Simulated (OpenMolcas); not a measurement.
**SiH2 (SMILES [SiH2]) at 6 levels**

Wanted: a comparison of 6 runs (HF/6-31G*, B3LYP/6-31G*, M06-2X/6-31G*, UPBE/6-31G*, MP2/6-31G*, CISD/6-31G*) of SiH2. 

The calculation is run with OpenMolcas 26.06.

**Experimental background.**

Silylene is a bent molecule with a singlet ground state, in which silicon keeps a lone pair of largely s character and binds the two hydrogens mainly through its p orbitals, so that the H–Si–H angle lies close to a right angle. Reference works give this angle as 92.5° [1] and, for the effective r₀ structure, 92.1° [4]; the Si–H bond length is given as 0.1516 nm [1].

The compiled rotational constants of the ground vibrational level are A₀ = 8.096 cm⁻¹, B₀ = 7.021 cm⁻¹ and C₀ = 3.700 cm⁻¹ [4]. Zero-point motion lowers them slightly, by roughly 2% or less, from the constants of the static equilibrium geometry.

The lone pair also governs the lowest singlet excitation, Ã ¹B₁ ← X̃¹A₁, which promotes one of its electrons into the empty out-of-plane p orbital. Laser-induced fluorescence in silane or disilane plasmas uses excitation at 580 nm [5]. This wavelength pumps a single vibronic band, and is neither an absorption maximum nor a vertical excitation energy.

For the energy of forming the molecule from the elements, a reference work gives an enthalpy of 273 ± 2 kJ/mol for the singlet at 298 K [3]. Older compiled values are lower: kinetic work is quoted at 243, 248, 254 ± 5 and 256 ± 5 kJ/mol [1], and another compilation gives 245.2 ± 15 kJ/mol at 298 K [2]. Later work supports a value near 273 kJ/mol, which is therefore the one to set beside a calculation. The comparison requires the singlet state, since the triplet lies well above it. As compiled figures, these values suit a general check of structure and energetics better than a fine test of method.

Sources

[1] a printed reference work, on structures and heats of formation of silylenes
[2] a printed reference work, on heats of formation of free radicals
[3] a printed reference work, on enthalpies of formation of free radicals
[4] a printed reference work, on rotational constants and geometry of small molecules
[5] a printed reference work, on laser-induced fluorescence detection of plasma species

This is context; the session makes no direct comparison.

### Step 1. Starting point

The species is SiH2 (3 atoms), meant as a singlet with charge 0. SMILES: `[SiH2]`. The Si1–H3 distance was set to 3.814 Å, away from the relaxed value. At this shape a bond of the SMILES string is far longer than usual.

Bond lengths: Si1–H2 1.525 Å.

### Step 2. A single-point energy at HF/6-31G(d) (spherical functions) (run 1)

Input file run.input:

```
&GATEWAY
 BASLIB=$CurrDir
 BASISSET
 Si.6-31Gs....
 Si1 -0.704353 2.742335 -0.070648 angstrom
 End of Basis
 BASISSET
 H.6-31Gs....
 H2 0.627147 2.852335 0.665452 angstrom
 H3 -0.349100 -1.047200 -0.308900 angstrom
 End of Basis

&SEWARD

&SCF
 THRESHOLDS=1e-10 1e-07 1e-07 1e-05
 PRORBITALS=1 1
```

The basis set 6-31G* is read from a file made from the Basis Set Exchange's data (not shown).

On the command line:

```console
$ export MOLCAS_MEM=1860
$ pymolcas run.input > run.log
```

Output:

```text
--- Start Module: gateway ---
[...]
--- Stop Module: gateway /rc=_RC_ALL_IS_WELL_ ---
--- Start Module: seward ---
[...]
      Basis functions           22
--- Stop Module: seward /rc=_RC_ALL_IS_WELL_ ---
--- Start Module: scf ---
[...]
       Convergence after  14 Iterations
[...]
::    Total SCF energy                               -289.7950374477
[...]
      Total spin, S                                     0.0000000000
[...]
      Total electronic charge=   16.000000
      Total            charge=   -0.000000
[...]
      Dipole Moment (debye):
      Origin of the operator (angstrom)=   -0.6477    2.6187   -0.0539
                   X= -3.7915E-02               Y=  5.4266E+00               Z=  5.9703E-01           Total=  5.4595E+00
      Quadrupole Moment (debye*angstrom):
[...]
--- Stop Module: scf /rc=_RC_ALL_IS_WELL_ ---
[...]
```

Run time: 1.4 s. Hardware: 1 thread of Arm Neoverse V2, shared host; peak memory 0.37 GiB.

### Step 3. The energy at B3LYP/6-31G(d) (spherical functions) (run 2)

Input file run.inp:

```
>>> EXPORT MOLCAS_PRINT=2

&GATEWAY
 BasLib
 $CurrDir
 BasisSet
 Si.6-31Gs....
 Si1 -0.704353 2.742335 -0.070648 angstrom
 End of Basis
 BasisSet
 H.6-31Gs....
 H2 0.627147 2.852335 0.665452 angstrom
 H3 -0.349100 -1.047200 -0.308900 angstrom
 End of Basis

&SEWARD
 GridInput
 Grid=UltraFine
 End of Grid

&SCF
 KSDFT
 B3LYP
 Thresholds
 1e-10 1e-07 1e-07 1e-05
 PrOrbitals
 1 1
```

The basis set 6-31G* is read from a file made from the Basis Set Exchange's data (not shown).

On the command line:

```console
$ export MOLCAS_MEM=1860
$ pymolcas run.inp > run.log
```

Output:

```text
--- Start Module: gateway ---
[...]
--- Stop Module: gateway /rc=_RC_ALL_IS_WELL_ ---
--- Start Module: seward ---
[...]
      Basis functions           22
--- Stop Module: seward /rc=_RC_ALL_IS_WELL_ ---
--- Start Module: scf ---
[...]
       Convergence after  17 Iterations
[...]
::    Total KS-DFT energy                            -290.1063001973
[...]
      Total spin, S                                     0.0000000000
[...]
      Total electronic charge=   16.000000
      Total            charge=   -0.000000
[...]
      Dipole Moment (debye):
      Origin of the operator (angstrom)=   -0.6477    2.6187   -0.0539
                   X= -1.5090E+00               Y=  1.9350E+01               Z=  1.3822E+00           Total=  1.9458E+01
      Quadrupole Moment (debye*angstrom):
[...]
--- Stop Module: scf /rc=_RC_ALL_IS_WELL_ ---
[...]
```

It took 4.2 s on 1 thread of Arm Neoverse V2, shared host; peak memory 0.37 GiB.

Run 3 isn't shown in full; the table further down has it.

### Step 4. A single-point energy at UPBE/6-31G(d) (spherical functions) (run 4)

run.inp: that of step 3 with these lines changed.

```diff
@@ -1,6 +1,3 @@
->>> EXPORT MOLCAS_PRINT=2
-
 &GATEWAY
- BasLib
- $CurrDir
+ BasLib=$CurrDir
  BasisSet
@@ -21,7 +18,6 @@
 &SCF
- KSDFT
- B3LYP
- Thresholds
- 1e-10 1e-07 1e-07 1e-05
- PrOrbitals
- 1 1
+ UHF
+ KSDFT=PBE
+ Thresholds=1e-10 1e-07 1e-07 1e-05
+ Scramble=0.25
+ PrOrbitals=1 1
```

The basis set 6-31G* is read from a file made from the Basis Set Exchange's data (not shown).

On the command line:

```console
$ export MOLCAS_MEM=1860
$ pymolcas run.inp > run.log
```

Output:

```text
--- Start Module: gateway ---
[...]
--- Stop Module: gateway /rc=_RC_ALL_IS_WELL_ ---
--- Start Module: seward ---
[...]
      Basis functions           22
--- Stop Module: seward /rc=_RC_ALL_IS_WELL_ ---
--- Start Module: scf ---
[...]
       Convergence after  31 Iterations
[...]
::    Total KS-DFT energy                            -290.3093043214
[...]
      Total spin, S                                     0.6003078809
[...]
      Total electronic charge=   16.000000
      Total            charge=   -0.000000
[...]
      Dipole Moment (debye):
      Origin of the operator (angstrom)=   -0.6477    2.6187   -0.0539
                   X=  3.7812E-01               Y=  1.8516E-01               Z=  2.2656E-01           Total=  4.7811E-01
      Quadrupole Moment (debye*angstrom):
[...]
--- Stop Module: scf /rc=_RC_ALL_IS_WELL_ ---
[...]
```

It took 7.8 s on 1 thread of Arm Neoverse V2, shared host; peak memory 0.37 GiB.

Run 5 isn't shown in full; the table further down has it.

### Step 5. The energy at CISD/6-31G(d) (spherical functions) (run 6)

Input file run.inp:

```
* H2Si CISD

&gateway
 baslib=$CurrDir
 basisset
 Si.6-31Gs....
 Si1 -0.704353 2.742335 -0.070648 angstrom
 End of Basis
 basisset
 H.6-31Gs....
 H2 0.627147 2.852335 0.665452 angstrom
 H3 -0.349100 -1.047200 -0.308900 angstrom
 End of Basis

&seward

&scf
 thresholds=1e-10 1e-07 1e-07 1e-05
 prorbitals=1 1

&motra
 frozen=5

&guga
 electrons=6
 spin=1
 inactive=3
 active=0
 ciall=1

&cpf
 sdci
```

The basis set 6-31G* is read from a file made from the Basis Set Exchange's data (not shown).

On the command line:

```console
$ export MOLCAS_MEM=1860
$ pymolcas run.inp > run.log
```

Output:

```text
--- Start Module: gateway ---
[...]
--- Stop Module: gateway /rc=_RC_ALL_IS_WELL_ ---
[...]
      Basis functions           22
[...]
       Convergence after  14 Iterations
[...]
::    Total SCF energy                               -289.7950374477
[...]
      Total spin, S                                     0.0000000000
[...]
      *** WARNING: Default frozen orbitals is overwritten by user input.
      *** Default values:   2
[...]
--- Start Module: guga ---
[...]
--- Stop Module: guga /rc=_RC_ALL_IS_WELL_ ---
--- Start Module: cpf ---
[...]
      Active orbitals                            0       0
[...]
      Spin quantum number                      0.0
[...]
     FINAL CI ENERGY          -289.95326775
     FINAL CORRELATION ENERGY   -0.15823030  REFERENCE ENERGY    -289.79503745
[...]
     REL. CI ENERGY           -289.95326775
[...]
      Total electronic charge=   16.000000
      Total            charge=    0.000000
[...]
      Dipole Moment (debye):
      Origin of the operator (angstrom)=   -0.6477    2.6187   -0.0539
                   X=  3.1967E-01               Y=  9.1453E-01               Z=  2.7780E-01           Total=  1.0078E+00
      Quadrupole Moment (debye*angstrom):
[...]
--- Stop Module: cpf /rc=_RC_ALL_IS_WELL_ ---
[...]
```

It took 1.6 s on 1 thread of Arm Neoverse V2, shared host; peak memory 0.37 GiB.

### Step 6. Overview of the runs

```tsv
run	level	integration grid	scramble	energy (Eh)	dipole moment (D) of the reference	HOMO energy (eV)	LUMO energy (eV)	wall time
1	HF/6-31G* (spherical functions)	–	–	-289.795037	5.46	-6.44	-1.23	1.4 s
2	B3LYP/6-31G* (spherical functions)	UltraFine	–	-290.106300	19.46	-4.23	-0.97	4.2 s
3	M06-2X/6-31G* (spherical functions)	UltraFine	–	-290.056291	19.44	-5.43	-1.95	5.7 s
4	UPBE/6-31G* (spherical functions)	UltraFine	0.25	-290.309304	0.48	-4.49	-4.20	7.8 s
5	MP2/6-31G* (spherical functions)	–	–	-289.903623	5.46	-6.44	-1.23	1.5 s
6	CISD/6-31G* (spherical functions)	–	–	-289.953268	5.46	-6.44	-1.23	1.6 s
```

### Step 7. What came out

| quantity | value |
| --- | --- |
| run 6: total energy | -289.95327 Eh |
| run 6: dipole moment (mean-field density) | 5.46 D |
| run 6: HOMO energy (Hartree–Fock orbitals) | -6.44 eV |
| run 6: LUMO energy (Hartree–Fock orbitals) | -1.23 eV |
| run 6: HOMO–LUMO gap (Hartree–Fock orbitals) | 5.21 eV |
| run 6: correlation energy (5 core orbitals frozen) | -158.2 mEh |

What this shows: Below the HF energy at the same shape and in the same basis (6-31G*): MP2 -108.6 mEh; CISD -158.2 mEh. Over runs 1, 2, 3, 4 the dipole moment (its size) runs from 0.48 D (UPBE/6-31G*) to 19.46 D (B3LYP/6-31G*). So wide a spread suggests that the runs ended on unlike SCF solutions, not only an effect of the method. Over runs 1, 2, 3, 4 the HOMO–LUMO gap runs from 0.29 eV (UPBE/6-31G*) to 5.21 eV (HF/6-31G*). Totals of different functionals can't be ranked against each other. In runs 1, 2, 3, 5, 6 a closed-shell determinant meets a far-stretched bond, which it describes badly. Spin contamination of the reference: run 4 ⟨S²⟩ = 0.96. Where it is this large, the reference is a mixture of spin states, and values that rest on it are in doubt. All runs together took 22 s, the longest 7.8 s.
